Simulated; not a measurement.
# Lu: properties at the relaxed cell

This session takes Lu and sets out to measure the bulk modulus from energies at several volumes.

Program: an electronic-structure code. Level of theory: DFT PBE, scalar-relativistic, plane waves, PAW. These are calculated values, not measurements.

1 further run of the same task is left out (set aside as unsound or not needed).

## (1) The structure to begin with

Symmetry: P6_3/mmc, No. 194, hexagonal system. The conventional cell has a = 3.507 Å, b = 3.507 Å, c = 5.461 Å, α = 90.00°, β = 90.00°, γ = 120.00°. Around Lu (site symmetry -6m2) lie 12 Lu at 3.40 to 3.51 Å.

Structure file:

```
Lu
1.0
     3.50706    0.00000    0.00000
    -1.75353    3.03721    0.00000
     0.00000    0.00000    5.46133
Lu
2
Direct
  0.33333 0.66667 0.25000
  0.66667 0.33333 0.75000
```

This cell was relaxed beforehand with the same method: volume 29.09 Å³/atom, gap on the mesh none (metal).

## (2) Volume × 0.97

input.yaml

```yaml
crystal:
  lattice:
    - [3.4716372262, 0.0, 0.0]
    - [-1.7358186131, 3.0065260306, 0.0]
    - [0.0, 0.0, 5.40616304]
  atoms:
    - { symbol: Lu, position: [0.3333333333, 0.6666666667, 0.25] }
    - { symbol: Lu, position: [0.6666666667, 0.3333333333, 0.75] }
basis:
  ecutwfc: 420
kpoints:
  mp_grid: { grid: [15, 15, 8] }
hamiltonian:
  xc: pbe
scf:
  occupations: { method: gaussian, width: 0.1 }
output:
  forces: true
  stress: true
  eigenvalues: true
relax:
  adjacent_minimum: "off"
  f_tol: 0.01
  max_steps: 30
  cell: { stress_tol: 0.1, fix: [volume] }
```

Started as:

```console
$ dft run input.yaml --threads 1 --pin off --max-ram 2560MiB --backend cpu --events-out ev --progress --plain --runs-dir out
```

## (3) Volume × 1.03

Edit input.yaml of step 2 so:

```diff
@@ -2,5 +2,5 @@
   lattice:
-    - [3.4716372262, 0.0, 0.0]
-    - [-1.7358186131, 3.0065260306, 0.0]
-    - [0.0, 0.0, 5.40616304]
+    - [3.5417902125, 0.0, 0.0]
+    - [-1.7708951062, 3.0672802989, 0.0]
+    - [0.0, 0.0, 5.5154078881]
   atoms:
```

## (4) The cell scaled to 0.94 of its volume

Edit input.yaml of step 3 so:

```diff
@@ -2,5 +2,5 @@
   lattice:
-    - [3.5417902125, 0.0, 0.0]
-    - [-1.7708951062, 3.0672802989, 0.0]
-    - [0.0, 0.0, 5.5154078881]
+    - [3.4354717085, 0.0, 0.0]
+    - [-1.7177358542, 2.9752057735, 0.0]
+    - [0.0, 0.0, 5.3498447462]
   atoms:
```

## (5) Volume × 1.06

Edit input.yaml of step 4 so:

```diff
@@ -2,5 +2,5 @@
   lattice:
-    - [3.4354717085, 0.0, 0.0]
-    - [-1.7177358542, 2.9752057735, 0.0]
-    - [0.0, 0.0, 5.3498447462]
+    - [3.5758479769, 0.0, 0.0]
+    - [-1.7879239884, 3.0967751881, 0.0]
+    - [0.0, 0.0, 5.5684439097]
   atoms:
@@ -20,2 +20,6 @@
   eigenvalues: true
+  write_density: true
+  write_potential: true
+  elf: true
+  volumetric_format: npy
 relax:
```

## (6) Point at V/V0 = 0.91

Edit input.yaml of step 5 so:

```diff
@@ -2,5 +2,5 @@
   lattice:
-    - [3.5758479769, 0.0, 0.0]
-    - [-1.7879239884, 3.0967751881, 0.0]
-    - [0.0, 0.0, 5.5684439097]
+    - [3.3985282893, 0.0, 0.0]
+    - [-1.6992641446, 2.943211834, 0.0]
+    - [0.0, 0.0, 5.2923150752]
   atoms:
@@ -20,6 +20,2 @@
   eigenvalues: true
-  write_density: true
-  write_potential: true
-  elf: true
-  volumetric_format: npy
 relax:
```

## (7) Point at V/V0 = 1.10

Edit input.yaml of step 6 so:

```diff
@@ -2,5 +2,5 @@
   lattice:
-    - [3.3985282893, 0.0, 0.0]
-    - [-1.6992641446, 2.943211834, 0.0]
-    - [0.0, 0.0, 5.2923150752]
+    - [3.6202729912, 0.0, 0.0]
+    - [-1.8101364956, 3.135248379, 0.0]
+    - [0.0, 0.0, 5.6376241997]
   atoms:
```

## (8) Point at V/V0 = 0.88

Edit input.yaml of step 7 so:

```diff
@@ -2,5 +2,5 @@
   lattice:
-    - [3.6202729912, 0.0, 0.0]
-    - [-1.8101364956, 3.135248379, 0.0]
-    - [0.0, 0.0, 5.6376241997]
+    - [3.360763738, 0.0, 0.0]
+    - [-1.680381869, 2.9105067733, 0.0]
+    - [0.0, 0.0, 5.2335067067]
   atoms:
```

(Steps that only read results are left out.)

**Question.** What will these runs give? Wanted: equilibrium volume of the fit; bulk modulus.

**Answer**, as computed:

| quantity | value |
| --- | --- |
| equilibrium volume of the fit | 29.06 Å³/atom |
| bulk modulus | 47 GPa |
| its pressure derivative | 3.4 |

In words: The fit puts the minimum at 29.06 Å³/atom with B = 47 GPa and B' = 3.4. Against the measured bulk modulus of Lu, 47.6 GPa (300 K; a printed reference work, monograph), the calculated 47 GPa is off by -2.3 %. The calculation is for zero temperature. The runs treat Lu without spin-orbit coupling.

**Sources of the measured values.**

The values below are compiled ones from reference works and refer to bulk metal. The hcp phase is the stable form of lutetium at ambient pressure.

At 297 K the lattice constants are a = 3.5052 Å and c = 5.5494 Å [1], so the axial ratio lies below the ideal value for close-packed spheres. Thermal expansion, much stronger along c than along a, and zero-point motion make this cell larger than a static one, by roughly 0.3 % in mean length.

The density is given as 9.842 g/cm³ [3], as 9.84 g/cm³ [4], and as 9.842 g/cm³ at 20 °C [5]. These figures differ only in rounding, and they match the density implied by the cell. Because reference works often copy one another, the agreement is not independent confirmation.

The standard entropy at 298 K is 51.0 J/(mol K) [6]. The 4f shell of lutetium is full, so this entropy contains no contribution from disordered 4f moments. The standard enthalpy of sublimation to gaseous atoms is 427.6 kJ/mol [7].

The bulk modulus at room temperature is 47.6 GPa [2].

Lutetium readily dissolves hydrogen, which expands the lattice, so measured values depend on the purity of the metal. The compiled values suit a general comparison with calculation better than a fine test.

Sources

[1] a printed reference work, on crystal structure data of rare earth metals
[2] a printed reference work, on magnetic and structural properties of rare earth metals
[3] a printed reference work, on physical and magnetic constants of rare-earth metals
[4] a printed reference work, on magnetic properties of rare earth metals
[5] a printed reference work, on unit conversions and physical properties of metals
[6] a printed reference work, on thermodynamic properties of rare-earth metals
[7] a printed reference work, on standard thermodynamic properties of inorganic substances

From a printed reference work, monograph, for a bulk crystal of Lu at 300 K: bulk modulus 47.6 GPa.

Wall time of the runs with 2 atoms in the input, where recorded: PBE fixed-volume relaxation (7 runs), 28 to 42 s each on one thread of Intel Xeon Platinum 8375C (Ice Lake); PBE cell relaxation, 69 s on one thread of Arm Neoverse V2. Each time covers all that its run computed. The hosts were shared, and the program was a development build.
